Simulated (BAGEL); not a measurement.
# LiCl (SMILES [Li][Cl]) at NEVPT2(8,8)/6-31G(d) (density fitting with qzvpp-jkfit, spherical functions)

Aim: the vertical singlet–triplet gap of LiCl at NEVPT2(8,8)/6-31G* (density fitting with qzvpp-jkfit, spherical functions), from 2 runs. 

The calculation is run with BAGEL 1.2.2.

1 further run of the same task is left out (set aside as unsound or not needed).

**What is known from experiment.**

The values below are compiled in reference works and serve as a general check on a calculation, not as a fine test. They refer to the isolated molecule, not to the rock-salt crystal or to the dimer that is also present in the vapour.

The structure of the X ¹Σ⁺ ground state is known from molecular spectroscopy, with an equilibrium bond length r_e of 2.021 Å and a rotational constant B_e of 0.7065 cm⁻¹ [1]. A second compilation gives the equilibrium distance as 2.02 Å [6]. The rotational constant depends on the isotopic masses, and together with r_e it fits ⁷Li³⁵Cl.

The harmonic wavenumber ω_e of the same state is 643.3 cm⁻¹ [1]. A gas-phase Li–Cl stretch compiled from vibrational spectroscopy is put at 643 cm⁻¹ [8], which is the same number after rounding.

The electric dipole moment is listed as 7.09 D [6], 7.13 D [7] and 23.80 × 10⁻³⁰ C m [2], the last being equivalent to about 7.1 D. The two values in debye differ by 0.04 D.

For the bond energy, the compiled values are 469 kJ/mol, described as D_e for dissociation to neutral atoms [2], 464 kJ/mol [3] and 112 kcal/mol [4]. The two values in kJ/mol differ by 5 kJ/mol, and the third, once converted, lies close to the higher of them.

The first ionisation energy of the monomer is 9.57 eV [5].

One value is doubtful as labelled: a stretch of 641 cm⁻¹, described as the fundamental [2]. Anharmonicity places the fundamental of LiCl roughly 9 cm⁻¹ below ω_e, whereas this value is only about 2 cm⁻¹ below, so it is probably a harmonic constant.

Sources

[1] a printed reference work, on spectroscopic constants of diatomic molecules
[2] a printed reference work, on ionic bonding in gas-phase alkali halide molecules
[3] a printed reference work, on melting points, boiling points and bond dissociation energies
[4] a printed reference work, on polar covalence and bond energies of gaseous halides
[5] a printed reference work, on gas-phase ionization energies and ion thermochemistry of chlorine compounds
[6] a printed reference work, on thermodynamic properties and molecular dipole moments tables
[7] a printed reference work, on bond lengths and dipole moments of small molecules
[8] a printed reference work, on vibrational frequencies versus valence and coordination number

This is context; the session makes no direct comparison.

## Step 1: The structure to begin with

LiCl has 2 atoms, charge 0, and is taken as a singlet. As SMILES, `[Li][Cl]`. The coordinates come from a PBE0-D4/def2-TZVP relaxation.

Bond lengths: Li1–Cl2 2.014 Å.

## Step 2: The energy at NEVPT2(8,8)/6-31G(d) (density fitting with qzvpp-jkfit, spherical functions)

Contents of input.json:

```json
{ "bagel": [

{
  "title": "molecule",
  "basis": "6-31gs.json",
  "df_basis": "qzvpp-jkfit",
  "angstrom": true,
  "geometry": [
    { "atom": "Li", "xyz": [       0.857060,      -0.306110,       0.430800 ] },
    { "atom": "Cl", "xyz": [      -0.857060,       0.306110,      -0.430800 ] }
  ]
},

{ "title": "hf" },

{ "title": "nevpt2", "nstate": 1, "nact": 8, "nclosed": 6, "maxiter": 200, "natocc": true, "ncore": 5 },

{ "title": "print", "file": "orbitals.molden", "orbitals": true }

]}
```

The basis set 6-31G* is read from a file made from the Basis Set Exchange's data (not shown).

Started as:

```console
$ BAGEL_NUM_THREADS=1 BAGEL input.json > input.out
```

Log:

```text
* using 1 threads per process

  ===============================================================
  ===============================================================

  *** Geometry ***

  { "atom" : "Li", "xyz" : [      1.619609,     -0.578464,      0.814094 ] },
  { "atom" : "Cl", "xyz" : [     -1.619609,      0.578464,     -0.814094 ] },

  Number of auxiliary basis functions:      179

  Since a DF basis is specified, we compute 2- and 3-index integrals:
    o Being stored without compression. Storage requirement is 0.001 GB

  Number of basis functions:       32
  Number of electrons      :       20

    * METHOD: MOLECULE                             0.03

  *** RHF ***

  === Nuclear Repulsion ===
    13.4015732671

      * DIIS with orbital gradients will be used.

  === RHF iteration (6-31gs.json) ===
      0       -466.96194739          0.01463192           0.00
      1       -467.00225838          0.00456920           0.00
      2       -467.00708865          0.00044985           0.00
      3       -467.00713080          0.00007570           0.00
      4       -467.00713225          0.00001627           0.00
      5       -467.00713231          0.00000448           0.00
      6       -467.00713231          0.00000095           0.00
      7       -467.00713231          0.00000015           0.00
      8       -467.00713231          0.00000004           0.00
      9       -467.00713231          0.00000001           0.00
    * SCF iteration converged.

    * Permanent dipole moment:
           (   -2.478648,     0.885281,    -1.245889) a.u.

    * METHOD: HF                                   0.05

    * freezing 5 orbitals
  ---------------------------
      CASSCF calculation
  ---------------------------

    * nstate   :      1
    * nclosed  :      6
    * nact     :      8
    * nvirt    :     18
  === CASSCF iteration (6-31gs.json) ===

    * Using the second-order algorithm

      0  0      -467.00794748     4.69e-04      0.03

      1  0      -467.02698894     4.34e-03      0.05

      2  0      -467.04815956     1.74e-03      0.05

      3  0      -467.05651517     5.82e-04      0.05

      4  0      -467.05715821     2.76e-04      0.05

      5  0      -467.05719659     8.11e-05      0.05

      6  0      -467.05721073     3.90e-05      0.05

      7  0      -467.05721762     2.56e-05      0.04

      8  0      -467.05722117     1.82e-05      0.04

      9  0      -467.05722307     1.33e-05      0.04

     10  0      -467.05722411     9.93e-06      0.04

     11  0      -467.05722469     7.46e-06      0.04

     12  0      -467.05722503     5.65e-06      0.04

     13  0      -467.05722522     4.31e-06      0.04

     14  0      -467.05722533     3.30e-06      0.04

     15  0      -467.05722540     2.53e-06      0.04

     16  0      -467.05722543     1.95e-06      0.04

     17  0      -467.05722546     1.50e-06      0.04

     18  0      -467.05722547     1.16e-06      0.04

     19  0      -467.05722548     8.98e-07      0.04

     20  0      -467.05722548     6.95e-07      0.04

     21  0      -467.05722549     5.38e-07      0.04

     22  0      -467.05722549     4.17e-07      0.04

     23  0      -467.05722549     3.24e-07      0.05

     24  0      -467.05722549     2.51e-07      0.05

     25  0      -467.05722549     1.95e-07      0.05

     26  0      -467.05722549     1.51e-07      0.05

     27  0      -467.05722549     1.17e-07      0.05

     28  0      -467.05722549     9.11e-08      0.05

     29  0      -467.05722549     7.08e-08      0.05

     30  0      -467.05722549     5.49e-08      0.05

     31  0      -467.05722549     4.27e-08      0.05

     32  0      -467.05722549     3.31e-08      0.04

     33  0      -467.05722549     2.57e-08      0.04

     34  0      -467.05722549     2.00e-08      0.04

     35  0      -467.05722549     1.55e-08      0.04

     36  0      -467.05722549     1.21e-08      0.04

     37  0      -467.05722549     9.36e-09      0.04

    * Second-order optimization converged. *

     guess   0:   closed 1111....             open ........

  === FCI iteration ===

      0  0      -467.00663767     4.54e-03      0.00
      1  0      -467.05395423     1.41e-03      0.00
      2  0      -467.05696632     3.93e-04      0.00
      3  0      -467.05721580     7.34e-05      0.00
      4  0      -467.05722523     1.29e-05      0.00
      5  0      -467.05722548     2.80e-06      0.00
      6  0      -467.05722549     4.97e-07      0.00
      7  0      -467.05722549     6.32e-08      0.00
      8  0      -467.05722549     1.50e-08      0.00
      9  0      -467.05722549     2.38e-09      0.00
     10  0      -467.05722549     3.34e-10      0.00
     11  0 *    -467.05722549     5.60e-11      0.00

     * ci vector, state   0, <S^2> = -0.0000
       2222....     0.9868085020

  === DF-NEVPT2 calculation ===

    * 3-index integral transformation done
    * assembly done

      NEVPT2 correlation energy:   -0.0774910400      0.01

          (+0)     -0.0002992709
          (+0)'    -0.0000754311
          (+1)     -0.0000227616
          (+1)'    -0.0000051042
          (+2)     -0.0000328395
          (-1)     -0.0002102958
          (-1)'    -0.0200551723
          (-2)     -0.0567901646

      NEVPT2 total energy:       -467.1347165323

    * METHOD: NEVPT2                              10.40

    * METHOD: PRINT                                0.00

  ===============================================================
```

Run time: 11 s. Hardware: 1 thread of Arm Neoverse V1, shared host; peak memory 0.54 GiB.

## Step 3: The triplet at the same level

Contents of input.json:

```json
{ "bagel": [

{
  "title": "molecule",
  "basis": "6-31gs.json",
  "df_basis": "qzvpp-jkfit",
  "angstrom": true,
  "geometry": [
    { "atom": "Li", "xyz": [       0.857060,      -0.306110,       0.430800 ] },
    { "atom": "Cl", "xyz": [      -0.857060,       0.306110,      -0.430800 ] }
  ]
},

{
  "title": "hf"
},

{
  "title": "casscf",
  "nstate": 1,
  "nact": 8,
  "nclosed": 6,
  "nspin": 2,
  "maxiter": 200,
  "natocc": true
},

{
  "title": "nevpt2",
  "nstate": 1,
  "nact": 8,
  "nclosed": 6,
  "nspin": 2,
  "maxiter": 200,
  "natocc": true,
  "ncore": 5
},

{
  "title": "print",
  "file": "orbitals.molden",
  "orbitals": true
}

]}
```

The basis set 6-31G* is read from a file made from the Basis Set Exchange's data (not shown).

Started as:

```console
$ BAGEL_NUM_THREADS=1 BAGEL input.json > input.out
```

Log:

```text
* using 1 threads per process

  ===============================================================
  ===============================================================

  *** Geometry ***

  { "atom" : "Li", "xyz" : [      1.619609,     -0.578464,      0.814094 ] },
  { "atom" : "Cl", "xyz" : [     -1.619609,      0.578464,     -0.814094 ] },

  Number of auxiliary basis functions:      179

  Since a DF basis is specified, we compute 2- and 3-index integrals:
    o Being stored without compression. Storage requirement is 0.001 GB

  Number of basis functions:       32
  Number of electrons      :       20

    * METHOD: MOLECULE                             0.03

  *** RHF ***

  === Nuclear Repulsion ===
    13.4015732671

      * DIIS with orbital gradients will be used.

  === RHF iteration (6-31gs.json) ===
      0       -466.96194739          0.01463192           0.00
      1       -467.00225838          0.00456920           0.00
      2       -467.00708865          0.00044985           0.00
      3       -467.00713080          0.00007570           0.00
      4       -467.00713225          0.00001627           0.00
      5       -467.00713231          0.00000448           0.00
      6       -467.00713231          0.00000095           0.00
      7       -467.00713231          0.00000015           0.00
      8       -467.00713231          0.00000004           0.00
      9       -467.00713231          0.00000001           0.00
    * SCF iteration converged.

    * Permanent dipole moment:
           (   -2.478648,     0.885281,    -1.245889) a.u.

    * METHOD: HF                                   0.05

  ---------------------------
      CASSCF calculation
  ---------------------------

    * nstate   :      1
    * nclosed  :      6
    * nact     :      8
    * nvirt    :     18
  === CASSCF iteration (6-31gs.json) ===

    * Using the second-order algorithm

      0  0      -466.80165036     3.59e-02      0.02

      1  0      -466.84492297     2.00e-03      0.04

      2  0      -466.85233184     1.46e-03      0.04

      3  0      -466.86575035     1.12e-03      0.04

      4  0      -466.87810131     1.31e-03      0.04

      5  0      -466.88575789     8.61e-04      0.04

      6  0      -466.88725470     3.66e-04      0.04

      7  0      -466.88744917     1.65e-04      0.04

      8  0      -466.88760607     1.55e-04      0.04

      9  0      -466.88782117     1.78e-04      0.04

     10  0      -466.88808647     1.94e-04      0.03

     11  0      -466.88836948     1.96e-04      0.03

     12  0      -466.88863756     1.87e-04      0.03

     13  0      -466.88887281     1.74e-04      0.03

     14  0      -466.88907217     1.60e-04      0.04

     15  0      -466.88924068     1.48e-04      0.04

     16  0      -466.88938584     1.39e-04      0.04

     17  0      -466.88951498     1.33e-04      0.04

     18  0      -466.88963445     1.30e-04      0.04

     19  0      -466.88974975     1.30e-04      0.04

     20  0      -466.88986583     1.33e-04      0.04

     21  0      -466.88998746     1.38e-04      0.04

     22  0      -466.89011945     1.46e-04      0.04

     23  0      -466.89026658     1.55e-04      0.03

     24  0      -466.89043303     1.66e-04      0.03

     25  0      -466.89062093     1.76e-04      0.03

     26  0      -466.89082795     1.83e-04      0.03

     27  0      -466.89104492     1.84e-04      0.03

     28  0      -466.89125585     1.77e-04      0.03

     29  0      -466.89144244     1.62e-04      0.04

     30  0      -466.89159142     1.40e-04      0.03

     31  0      -466.89169921     1.16e-04      0.03

     32  0      -466.89177082     9.27e-05      0.03

     33  0      -466.89181523     7.18e-05      0.03

     34  0      -466.89184138     5.44e-05      0.03

     35  0      -466.89185621     4.06e-05      0.03

     36  0      -466.89186438     3.00e-05      0.03

     37  0      -466.89186880     2.19e-05      0.03

     38  0      -466.89187116     1.60e-05      0.03

     39  0      -466.89187241     1.16e-05      0.03

     40  0      -466.89187306     8.38e-06      0.03

     41  0      -466.89187340     6.05e-06      0.03

     42  0      -466.89187358     4.36e-06      0.03

     43  0      -466.89187367     3.14e-06      0.03

     44  0      -466.89187372     2.26e-06      0.03

     45  0      -466.89187375     1.62e-06      0.03

     46  0      -466.89187376     1.17e-06      0.03

     47  0      -466.89187377     8.39e-07      0.03

     48  0      -466.89187377     6.03e-07      0.03

     49  0      -466.89187377     4.33e-07      0.03

     50  0      -466.89187377     3.11e-07      0.03

     51  0      -466.89187377     2.24e-07      0.03

     52  0      -466.89187377     1.61e-07      0.03

     53  0      -466.89187377     1.15e-07      0.03

     54  0      -466.89187377     8.29e-08      0.03

     55  0      -466.89187377     5.95e-08      0.03

     56  0      -466.89187377     4.27e-08      0.04

     57  0      -466.89187377     3.07e-08      0.03

     58  0      -466.89187377     2.20e-08      0.03

     59  0      -466.89187377     1.58e-08      0.03

     60  0      -466.89187377     1.14e-08      0.03

     61  0      -466.89187377     8.16e-09      0.03

    * Second-order optimization converged. *

     guess   0:   closed 111.....             open ...11...

  === FCI iteration ===

      0  0      -466.84427653     6.07e-03      0.00
      1  0      -466.89084835     1.12e-03      0.00
      2  0      -466.89186128     1.31e-04      0.00
      3  0      -466.89187356     1.63e-05      0.00
      4  0      -466.89187377     2.10e-06      0.00
      5  0      -466.89187377     3.29e-07      0.00
      6  0      -466.89187377     6.02e-08      0.00
      7  0      -466.89187377     7.32e-09      0.00
      8  0      -466.89187377     1.15e-09      0.00
      9  0      -466.89187377     1.92e-10      0.00
     10  0 *    -466.89187377     3.28e-11      0.00

     * ci vector, state   0, <S^2> = 2.0000
       222aa...     0.9899310441
       a2b2a..a     0.0507614706

    * METHOD: CASSCF                               2.18

    * freezing 5 orbitals

  === DF-NEVPT2 calculation ===

    * 3-index integral transformation done
    * assembly done

      NEVPT2 correlation energy:   -0.0674890656      0.01

          (+0)     -0.0002446441
          (+0)'    -0.0001147316
          (+1)     -0.0000506497
          (+1)'    -0.0000034446
          (+2)     -0.0000001875
          (-1)     -0.0002325190
          (-1)'    -0.0336436842
          (-2)     -0.0331992051

      NEVPT2 total energy:       -466.9593628391

    * METHOD: NEVPT2                               8.07

    * METHOD: PRINT                                0.00

  ===============================================================
```

It took 11 s on 1 thread of Arm Neoverse V1, shared host; peak memory 0.51 GiB.

## Step 4: What came out

At NEVPT2(8,8)/6-31G* (density fitting with qzvpp-jkfit, spherical functions), 5 core orbitals frozen:

| quantity | value |
| --- | --- |
| singlet: total energy | -467.13472 Eh |
| triplet: total energy | -466.95936 Eh |
| vertical energy of the triplet above the singlet | 4.772 eV |

**Reading.** At this shape the triplet lies 4.77 eV (110 kcal/mol) above the singlet.
